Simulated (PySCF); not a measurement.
# KI: NMR shieldings, spin-spin couplings, relativistic core levels, part 2 of 2

PySCF 2.14.0. Atoms count from 0. The steps go on from the part before.

### Step 8. NMR shieldings: PBE0/pcJ-1 I:dyall-v2z K:dyall-v2z, spin-free

The job: settings as JSON, then the geometry in Å.

```
{"job": {"kind": "hnmr", "xc": "PBE0", "basis": {"default": "pcJ-1", "I": "dyall-v2z", "K": "dyall-v2z"}, "rel": "sf"}, "charge": 0, "multiplicity": 1}
K      1.546168    -0.034308     0.004644
I     -1.528678     0.005488    -0.016764
```

Level: PBE0/pcJ-1 I:dyall-v2z K:dyall-v2z GIAO NMR shielding, spin-free X2C, Gaussian nuclei, gas phase.

The log of the run:

```text
spin-free SCF
coarse grid: 15264 points
cycle   1  E = -7717.4633007540  dE = -3.559e-01  |g| = 3.554e-01  |ddm| = 1.088e+00
cycle   2  E = -7717.4651177045  dE = -1.817e-03  |g| = 4.028e-01  |ddm| = 1.232e+00
cycle   3  E = -7717.4962015165  dE = -3.108e-02  |g| = 5.232e-02  |ddm| = 5.713e-01
cycle   4  E = -7717.4962419690  dE = -4.045e-05  |g| = 1.542e-02  |ddm| = 5.022e-02
cycle   5  E = -7717.4963032936  dE = -6.132e-05  |g| = 1.648e-03  |ddm| = 2.407e-02
cycle   6  E = -7717.4963042070  dE = -9.134e-07  |g| = 5.958e-04  |ddm| = 3.495e-03
final grid: 26728 points
cycle   7  E = -7717.4970552519  dE = -3.960e-06  |g| = 3.433e-03  |ddm| = 1.696e-03
cycle   8  E = -7717.4970552679  dE = -1.605e-08  |g| = 4.911e-04  |ddm| = 1.004e-03
cycle   9  E = -7717.4970552848  dE = -1.691e-08  |g| = 4.178e-04  |ddm| = 8.949e-04
cycle  10  E = -7717.4970553186  dE = -3.380e-08  |g| = 3.161e-05  |ddm| = 4.201e-04
cycle  11  E = -7717.4970553187  dE = -1.182e-10  |g| = 1.446e-06  |ddm| = 2.734e-05
converged SCF energy = -7717.4970553187
check of the scalar solution
cycle   1  E = -7717.4970553188  dE = -7.717e+03  |FDS-SDF| = 1.446e-06
cycle   2  E = -7717.4970553188  dE = -8.185e-12  |FDS-SDF| = 1.478e-06
converged, E = -7717.4970553188

Field gradients (au) and densities at the nuclei (bohr^-3)
atom        Vxx        Vyy        Vzz        centre      nuclear mean
  0 K      0.1380     0.1380    -0.2761       4896.361       4895.732
  1 I     -0.6696    -0.6699     1.3396     245860.391     238054.380
without picture change
  1 I                            1.4482                    537984.159

Core orbital energies (eV)
atom   shell        mean    spread
  0 K  1s        -3553.280   0.000
  0 K  2s         -365.097   0.000
  0 K  3s          -39.365   0.000
  0 K  2p         -289.222   0.011
  0 K  3p          -21.490   0.067
  1 I  1s       -33017.584   0.000
  1 I  2s        -5123.526   0.000
  1 I  3s        -1042.223   0.000
  1 I  4s         -184.578   0.000
  1 I  5s          -16.149   0.000
  1 I  2p        -4600.071   0.007
  1 I  3p         -871.084   0.020
  1 I  4p         -130.200   0.069
  1 I  3d         -613.159   0.018
  1 I  4d          -49.894   0.090

Shielding tensors (ppm)
atom      isotropic    diamagn.    paramagn.     s11        s22        s33       span
  0 K      1232.05     1329.36      -97.31    1178.68    1178.68    1338.79     160.10
  1 I      5544.07     5561.67      -17.61    5456.75    5456.75    5718.70     261.95
```

It took 12 s on 1 thread of Arm Neoverse V2, shared host; peak memory 0.82 GiB.

### Step 9. NMR shieldings: PBE0/pcJ-1 I:dyall-v2z K:dyall-v2z, spin-free

The job: settings as JSON, then the geometry in Å.

```
{"job": {"kind": "hnmr", "xc": "PBE0", "basis": {"default": "pcJ-1", "I": "dyall-v2z", "K": "dyall-v2z"}, "rel": "sf", "two": true}, "charge": 0, "multiplicity": 1}
K      1.546168    -0.034308     0.004644
I     -1.528678     0.005488    -0.016764
```

Level: PBE0/pcJ-1 I:dyall-v2z K:dyall-v2z GIAO NMR shielding, X2C without spin-orbit coupling but with the spin-dependent field terms, Gaussian nuclei, gas phase.

The log of the run:

```text
spin-free SCF
coarse grid: 15264 points
cycle   1  E = -7717.4633007540  dE = -3.559e-01  |g| = 3.554e-01  |ddm| = 1.088e+00
cycle   2  E = -7717.4651177045  dE = -1.817e-03  |g| = 4.028e-01  |ddm| = 1.232e+00
cycle   3  E = -7717.4962015165  dE = -3.108e-02  |g| = 5.232e-02  |ddm| = 5.713e-01
cycle   4  E = -7717.4962419690  dE = -4.045e-05  |g| = 1.542e-02  |ddm| = 5.022e-02
cycle   5  E = -7717.4963032936  dE = -6.132e-05  |g| = 1.648e-03  |ddm| = 2.407e-02
cycle   6  E = -7717.4963042070  dE = -9.134e-07  |g| = 5.958e-04  |ddm| = 3.495e-03
final grid: 26728 points
cycle   7  E = -7717.4970552519  dE = -3.960e-06  |g| = 3.433e-03  |ddm| = 1.696e-03
cycle   8  E = -7717.4970552679  dE = -1.605e-08  |g| = 4.911e-04  |ddm| = 1.004e-03
cycle   9  E = -7717.4970552848  dE = -1.691e-08  |g| = 4.178e-04  |ddm| = 8.949e-04
cycle  10  E = -7717.4970553186  dE = -3.380e-08  |g| = 3.161e-05  |ddm| = 4.201e-04
cycle  11  E = -7717.4970553187  dE = -1.182e-10  |g| = 1.446e-06  |ddm| = 2.734e-05
converged SCF energy = -7717.4970553187
two-component SCF
cycle   1  E = -7717.4970553208  dE = -7.717e+03  |FDS-SDF| = 1.446e-06
cycle   2  E = -7717.4970553209  dE = -5.457e-11  |FDS-SDF| = 1.478e-06
converged, E = -7717.4970553209

Field gradients (au) and densities at the nuclei (bohr^-3)
atom        Vxx        Vyy        Vzz        centre      nuclear mean
  0 K      0.1380     0.1380    -0.2761       4896.361       4895.732
  1 I     -0.6696    -0.6699     1.3396     245860.391     238054.380
without picture change
  1 I                            1.4482                    537984.159

Core orbital energies (eV)
atom   shell        mean    spread
  0 K  1s        -3553.280   0.000
  0 K  2s         -365.097   0.000
  0 K  3s          -39.365   0.000
  0 K  2p1/2      -289.226   0.000
  0 K  2p3/2      -289.221   0.011
  0 K  3p1/2       -21.513   0.000
  0 K  3p3/2       -21.479   0.067
  1 I  1s       -33017.584   0.000
  1 I  2s        -5123.526   0.000
  1 I  3s        -1042.223   0.000
  1 I  4s         -184.578   0.000
  1 I  5s          -16.149   0.000
  1 I  2p1/2     -4600.076   0.000
  1 I  2p3/2     -4600.069   0.000
  1 I  3p1/2      -871.097   0.000
  1 I  3p3/2      -871.077   0.000
  1 I  4p1/2      -130.246   0.000
  1 I  4p3/2      -130.177   0.000
  1 I  3d3/2      -613.166   0.005
  1 I  3d5/2      -613.155   0.014
  1 I  4d3/2       -49.927   0.024
  1 I  4d5/2       -49.872   0.066

Shielding tensors (ppm)
atom      isotropic    diamagn.    paramagn.     s11        s22        s33       span
  0 K      1270.58     1302.66      -32.08    1217.13    1217.13    1377.47     160.34
  1 I      6602.14     5076.52     1525.63    6514.91    6514.91    6776.61     261.70
```

Wall time 34 s (1 thread of Arm Neoverse V2, shared host); peak memory 0.94 GiB.

### Step 10. Spin-spin couplings: PBE0/pcJ-1 I:dyall-v2z K:dyall-v2z, spin-free

The job: settings as JSON, then the geometry in Å.

```
{"job": {"kind": "hj", "xc": "PBE0", "basis": {"default": "pcJ-1", "I": "dyall-v2z", "K": "dyall-v2z"}, "rel": "sf", "atoms": [1]}, "charge": 0, "multiplicity": 1}
K      1.546168    -0.034308     0.004644
I     -1.528678     0.005488    -0.016764
```

With the program's defaults for keys left out, this is: PBE0/pcJ-1 I:dyall-v2z K:dyall-v2z indirect spin-spin coupling, X2C without spin-orbit coupling, Gaussian nuclei, gas phase.

The log of the run:

```text
spin-free SCF
coarse grid: 15264 points
cycle   1  E = -7717.4633007540  dE = -3.559e-01  |g| = 3.554e-01  |ddm| = 1.088e+00
cycle   2  E = -7717.4651177045  dE = -1.817e-03  |g| = 4.028e-01  |ddm| = 1.232e+00
cycle   3  E = -7717.4962015165  dE = -3.108e-02  |g| = 5.232e-02  |ddm| = 5.713e-01
cycle   4  E = -7717.4962419690  dE = -4.045e-05  |g| = 1.542e-02  |ddm| = 5.022e-02
cycle   5  E = -7717.4963032936  dE = -6.132e-05  |g| = 1.648e-03  |ddm| = 2.407e-02
cycle   6  E = -7717.4963042070  dE = -9.134e-07  |g| = 5.958e-04  |ddm| = 3.495e-03
final grid: 26728 points
cycle   7  E = -7717.4970552519  dE = -3.960e-06  |g| = 3.433e-03  |ddm| = 1.696e-03
cycle   8  E = -7717.4970552679  dE = -1.605e-08  |g| = 4.911e-04  |ddm| = 1.004e-03
cycle   9  E = -7717.4970552848  dE = -1.691e-08  |g| = 4.178e-04  |ddm| = 8.949e-04
cycle  10  E = -7717.4970553186  dE = -3.380e-08  |g| = 3.161e-05  |ddm| = 4.201e-04
cycle  11  E = -7717.4970553187  dE = -1.182e-10  |g| = 1.446e-06  |ddm| = 2.734e-05
converged SCF energy = -7717.4970553187
two-component SCF
cycle   1  E = -7717.4970553208  dE = -7.717e+03  |FDS-SDF| = 1.446e-06
cycle   2  E = -7717.4970553209  dE = -5.457e-11  |FDS-SDF| = 1.478e-06
converged, E = -7717.4970553209

Indirect spin-spin couplings
  i        j     bonds      J/Hz   K/1e19 T2/J   anisotropy/Hz
  1 127I    0  39K    1       -5.46      -48.32       126.8
```

Run time: 30 s. Hardware: 1 thread of Arm Neoverse V2, shared host; peak memory 0.6 GiB.

### Step 11. NMR shieldings: GIAO PBE0/pcJ-1 I:def2-TZVP K:def2-TZVP (core potentials), core potentials from Rb on, else non-relativistic

The job: settings as JSON, then the geometry in Å.

```
{"job": {"kind": "hnmr", "xc": "PBE0", "basis": {"default": "pcJ-1", "I": "def2-TZVP", "K": "def2-TZVP"}, "rel": "ecp", "pop": false}, "charge": 0, "multiplicity": 1}
K      1.546168    -0.034308     0.004644
I     -1.528678     0.005488    -0.016764
```

Level: GIAO PBE0/pcJ-1 I:def2-TZVP K:def2-TZVP NMR shielding, scalar-relativistic core potentials on the heavy atoms, no spin-orbit coupling, gas phase.

The log of the run:

```text
coarse grid: 15264 points
cycle   1  E = -895.7704729335  dE = -4.059e+01  |g| = 3.324e+00  |ddm| = 1.896e+01
cycle   2  E = -890.7232171105  dE =  5.047e+00  |g| = 3.930e+00  |ddm| = 8.960e+00
cycle   3  E = -897.2755936428  dE = -6.552e+00  |g| = 8.383e-01  |ddm| = 5.924e+00
cycle   4  E = -897.5424630404  dE = -2.669e-01  |g| = 3.211e-01  |ddm| = 1.900e+00
cycle   5  E = -897.5532669924  dE = -1.080e-02  |g| = 1.568e-01  |ddm| = 3.400e-01
cycle   6  E = -897.5579533891  dE = -4.686e-03  |g| = 2.072e-02  |ddm| = 1.825e-01
cycle   7  E = -897.5580494568  dE = -9.607e-05  |g| = 1.021e-02  |ddm| = 4.625e-02
cycle   8  E = -897.5580780601  dE = -2.860e-05  |g| = 7.365e-04  |ddm| = 1.407e-02
cycle   9  E = -897.5580782006  dE = -1.405e-07  |g| = 2.693e-04  |ddm| = 1.171e-03
final grid: 26728 points
cycle  10  E = -897.5581575201  dE = -1.069e-07  |g| = 3.425e-04  |ddm| = 9.032e-04
cycle  11  E = -897.5581575134  dE =  6.621e-09  |g| = 4.090e-04  |ddm| = 6.996e-04
cycle  12  E = -897.5581575418  dE = -2.831e-08  |g| = 1.568e-05  |ddm| = 3.456e-04
cycle  13  E = -897.5581575418  dE = -4.491e-11  |g| = 6.720e-06  |ddm| = 2.798e-05
converged SCF energy = -897.5581575418

GIAO shielding tensors (ppm)
atom      isotropic    diamagn.    paramagn.     s11        s22        s33       span
  0 K     1239.492    1326.827     -87.334   1193.022   1193.026   1332.429    139.408
  1 I          nan         nan         nan        nan        nan        nan        nan
```

Run time: 1.9 s. Hardware: 1 thread of Arm Neoverse V2, shared host; peak memory 0.6 GiB.

An atom whose core is replaced by a potential has no meaningful shielding, so its row holds no numbers.

### Step 12. Shieldings side by side

```
                                                                                                                  run      I1      K0   time
                                                               step 3, PBE0/pcJ-1 I:dyall-v2z K:dyall-v2z, spin–orbit  6610.4  1240.6   47 s
                                                         step 6, PBE0/pcJ-1 I:dyall-v2z K:dyall-v2z, non-relativistic  5350.2  1223.9   11 s
                                                                step 8, PBE0/pcJ-1 I:dyall-v2z K:dyall-v2z, spin-free  5544.1  1232.0   12 s
                                step 9, PBE0/pcJ-1 I:dyall-v2z K:dyall-v2z, spin-free with spin-dependent field terms  6602.1  1270.6   34 s
step 11, GIAO PBE0/pcJ-1 I:def2-TZVP K:def2-TZVP (core potentials), core potentials from Rb on, else non-relativistic       –  1239.5  1.9 s
```

### Step 13. Outcome

This closing draws on all 2 parts.

| quantity | value |
| --- | --- |
| point group | Cinfv |
| rotational constants (main isotopes) | 1.79, 1.79 GHz |
| energy from spin-orbit coupling (step 3, PBE0/pcJ-1 I:dyall-v2z K:dyall-v2z, spin–orbit) | -1.2360 Eh |
| shieldings (step 3, PBE0/pcJ-1 I:dyall-v2z K:dyall-v2z, spin–orbit) | K0 1240.6, I1 6610.4 ppm |
| energy from spin-orbit coupling (step 4, PBE0/pcJ-1 I:dyall-v2z K:dyall-v2z, spin–orbit) | -1.2360 Eh |
| largest reduced coupling (step 4, PBE0/pcJ-1 I:dyall-v2z K:dyall-v2z, spin–orbit) | I1–K0: J = 10.1 Hz, K = 89·10¹⁹ T²/J |
| I1 3d5/2 binding energy (step 5, PBE0/pcJ-1 I:dyall-v2z K:dyall-v2z, spin–orbit) | 620.7 eV, 3d3/2 632.5 eV |
| I1 4d5/2 binding energy (step 5, PBE0/pcJ-1 I:dyall-v2z K:dyall-v2z, spin–orbit) | 53.2 eV, 4d3/2 54.9 eV |
| energy from spin-orbit coupling (step 5, PBE0/pcJ-1 I:dyall-v2z K:dyall-v2z, spin–orbit) | -1.2360 Eh |
| shieldings (step 6, PBE0/pcJ-1 I:dyall-v2z K:dyall-v2z, non-relativistic) | K0 1223.9, I1 5350.2 ppm |
| largest reduced coupling (step 7, PBE0/pcJ-1 I:dyall-v2z K:dyall-v2z, non-relativistic) | I1–K0: J = 8.2 Hz, K = 73·10¹⁹ T²/J |
| shieldings (step 8, PBE0/pcJ-1 I:dyall-v2z K:dyall-v2z, spin-free) | K0 1232.0, I1 5544.1 ppm |
| shieldings (step 9, PBE0/pcJ-1 I:dyall-v2z K:dyall-v2z, spin-free with spin-dependent field terms) | K0 1270.6, I1 6602.1 ppm |
| largest reduced coupling (step 10, PBE0/pcJ-1 I:dyall-v2z K:dyall-v2z, spin-free) | I1–K0: J = -5.5 Hz, K = -48·10¹⁹ T²/J |
| shieldings (step 11, GIAO PBE0/pcJ-1 I:def2-TZVP K:def2-TZVP (core potentials), core potentials from Rb on, else non-relativistic) | K0 1239.5 ppm |

In words: Over 3 steps the energy fell by 0.022 eV; of the close pairs, K0–I1 changed most, 3.182 to 3.075 Å. In step 3, I1 has the widest tensor, 210 ppm. Couplings to heavy atoms from non-relativistic runs lack large relativistic terms. The steps not marked spin–orbit leave spin-orbit coupling out. I1 moves most between the runs, by 1260 ppm; the labels say what changes from run to run.
